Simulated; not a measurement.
# B3LYP/6-31G(d) (Cartesian functions) run of F2 (fluorine)

Aim: the vertical singlet–triplet gap of F2 (fluorine) at B3LYP/6-31G* (Cartesian functions), from 2 runs. 

Program for the calculation: unnamed code.

18 further runs of the same task are left out: 18 set aside as unsound or not needed.

**Experimental background.**

The values below, for gaseous F₂ in its electronic ground state, are compiled in reference works and serve as a guide rather than as fine tests. The bond dissociation energy is given as 37.8 kcal/mol at 298 K [1], 156 kJ/mol [3] and 1.66 eV [2]. The last exceeds the usual zero-kelvin value of 1.60 eV by about the zero-point energy. A static calculation without spin–orbit coupling gives a well deeper than the zero-kelvin dissociation energy by about 0.09 eV: some 0.06 eV is zero-point energy, and 0.03 eV comes from the spin–orbit lowering of the two separated atoms. The dissociation enthalpy at 298 K lies about 0.04 eV above the zero-kelvin value.

The equilibrium bond length is 1.4119 Å from Raman spectroscopy [4], also listed as 1.41 Å [2]. An old value of 1.435 Å [5] is too long. The rotational constant, 0.89 cm⁻¹ [9], agrees with the shorter distance; the longer one would give about 0.86 cm⁻¹.

For the stretching vibration, the harmonic constant is 916.6 cm⁻¹ [2], and this is the number to set beside a harmonic calculation. An older value of 892 cm⁻¹ [8] lies near the observed fundamental, which anharmonicity places some 20 cm⁻¹ below the harmonic constant.

The first ionisation energy is 15.686 eV [2] or, rounded, 15.7 eV [6]; an old value of 15.83 eV [7] is high against the usual 15.7 eV. The electron affinity is 2.96 eV [10], an older value slightly below the usual 3.0–3.1 eV. It is to be compared with a calculation in which the anion is relaxed to its own, much longer bond length. The polarizability volume is 1.3 Å³ [11], a rounded older value.

Sources

[1] a printed reference work, on bond dissociation energies of gaseous molecules
[2] a printed reference work, on atomic polarizabilities and spectroscopic constants of diatomic molecules
[3] a printed reference work, on preparation and properties of halogen fluorides
[4] a printed reference work, on bond lengths and angles of gas-phase inorganic molecules
[5] a printed reference work, on semiempirical orbital calculations compared with observed diatomic molecules
[6] a printed reference work, on Hartree-Fock wave functions of diatomic molecules
[7] a printed reference work, on ionisation energies of atoms and small molecules
[8] a printed reference work, on real-space finite-difference calculations of diatomic molecules
[9] a printed reference work, on rotational energy levels and spectroscopy of linear molecules
[10] a printed reference work, on molecular dipole moments, polarizabilities and electron affinities
[11] a printed reference work, on intermolecular forces, dipole moments and molecular polarizabilities

This is context; the session makes no direct comparison.

## Step 1: Starting point

F2: 2 atoms, total charge 0, spin state singlet. SMILES: `FF`. The coordinates come from a PBE0-D4/def2-TZVP relaxation.

Bond lengths: F1–F2 1.376 Å.

## Step 2: The energy at B3LYP/6-31G(d) (Cartesian functions)

File job.yaml:

```yaml
crystal:
  periodic: [false, false, false]
  atoms:
    - {symbol: F, position_ang: [-0.583900, 0.212400, -0.295000]}
    - {symbol: F, position_ang: [0.583900, -0.212400, 0.295000]}
basis:
  gaussian:
    orbitals: "6-31G*"
hamiltonian:
  xc: {name: B3LYP}
accuracy: high
output: {orbitals: {seedname: orbitals}}
```

Started as:

```sh
$ dft run job.yaml --threads 1 --pin off --max-ram 3480MiB --events-out events.jsonl --progress --plain --runs-dir runs
```

Output:

```text
Warning: RAYON_NUM_THREADS=1 ignored (pool sized by the plan → 1); use --threads N
Functional definition: B3LYP
  name "B3LYP"
  parameter a0 = 0.2
  parameter ax = 0.72
  parameter ac = 0.81
  exchange = (1 - a0 - ax)*slater_x + ax*b88_x + a0*exact_x
  correlation = (1 - ac)*vwn_rpa_c + ac*lyp_c
479 factors; integrals over basis functions are off by at most 2.7e-9 eV
mean field evaluation 1: about -5428.3745 eV, gradient 1.3e1 eV
mean field evaluation 2: about -5428.5606 eV, gradient 5.9e0 eV
mean field evaluation 4: about -5428.6128 eV, gradient 2.0e-1 eV
mean field evaluation 8: about -5428.6083 eV, gradient 4.2e-4 eV
mean field -5428.60834329 eV, -199.4976769731 hartree, gradient 8.8e-9 eV, S^2 0.000000; 0 other end points of the search recorded, 0 dependent functions left out
reference -5428.60835385 eV, -199.4976773609 hartree; 9, 9 occupied and 21, 21 virtual orbitals, 479 factors
Total energy: -5428.60835385 eV, -199.4976773609 hartree
```

Wall time 0.85 s (1 thread of Intel Xeon Platinum 8488C (Sapphire Rapids), shared host); peak memory 0.096 GiB.

## Step 3: The triplet, same level

File in.yaml:

```yaml
crystal:
  periodic: [false, false, false]
  atoms:
    - {symbol: F, position_ang: [-0.583900, 0.212400, -0.295000]}
    - {symbol: F, position_ang: [0.583900, -0.212400, 0.295000]}
basis:
  gaussian:
    orbitals: "6-31G*"
magnetization:
  spin_polarized: true
  initial_magnetization: 2
hamiltonian:
  xc: {name: B3LYP}
accuracy: high
output: {orbitals: {seedname: orbitals}}
```

Started as:

```sh
$ dft run in.yaml --threads 1 --pin off --max-ram 3480MiB --events-out events.jsonl --progress --plain --runs-dir runs
```

Output (excerpt; [...] marks lines left out):

```text
Warning: RAYON_NUM_THREADS=1 ignored (pool sized by the plan → 1); use --threads N
[... 7 set-up lines as earlier in the session ...]
479 factors; integrals over basis functions are off by at most 2.7e-9 eV
mean field evaluation 1: about -5424.8596 eV, gradient 7.9e0 eV
mean field evaluation 2: about -5424.9881 eV, gradient 4.8e0 eV
mean field evaluation 4: about -5425.0498 eV, gradient 1.6e-1 eV
mean field evaluation 8: about -5425.0857 eV, gradient 3.0e-3 eV
mean field evaluation 16: about -5425.0857 eV, gradient 8.5e-8 eV
mean field -5425.08566213 eV, -199.3682208280 hartree, gradient 5.8e-9 eV, S^2 2.004897; 0 other end points of the search recorded, 0 dependent functions left out
reference -5425.08567259 eV, -199.3682212127 hartree; 10, 8 occupied and 20, 22 virtual orbitals, 479 factors
Total energy: -5425.08567259 eV, -199.3682212127 hartree
```

Wall time 1.1 s (1 thread of Intel Xeon Platinum 8488C (Sapphire Rapids), shared host); peak memory 0.12 GiB.

## Step 4: What came out

At B3LYP/6-31G* (Cartesian functions):

| quantity | value |
| --- | --- |
| singlet: total energy | -199.49768 Eh |
| singlet: HOMO energy | -10.54 eV |
| singlet: LUMO energy | -2.92 eV |
| singlet: HOMO–LUMO gap | 7.62 eV |
| triplet: total energy | -199.36822 Eh |
| triplet: HOMO energy (highest over α and β) | -6.72 eV |
| triplet: LUMO energy (lowest over α and β) | -6.20 eV |
| triplet: ⟨S²⟩ | 2.005 |
| vertical energy of the triplet above the singlet | 3.523 eV |

In words: At this shape the triplet lies 3.52 eV (340 kJ/mol) above the singlet.
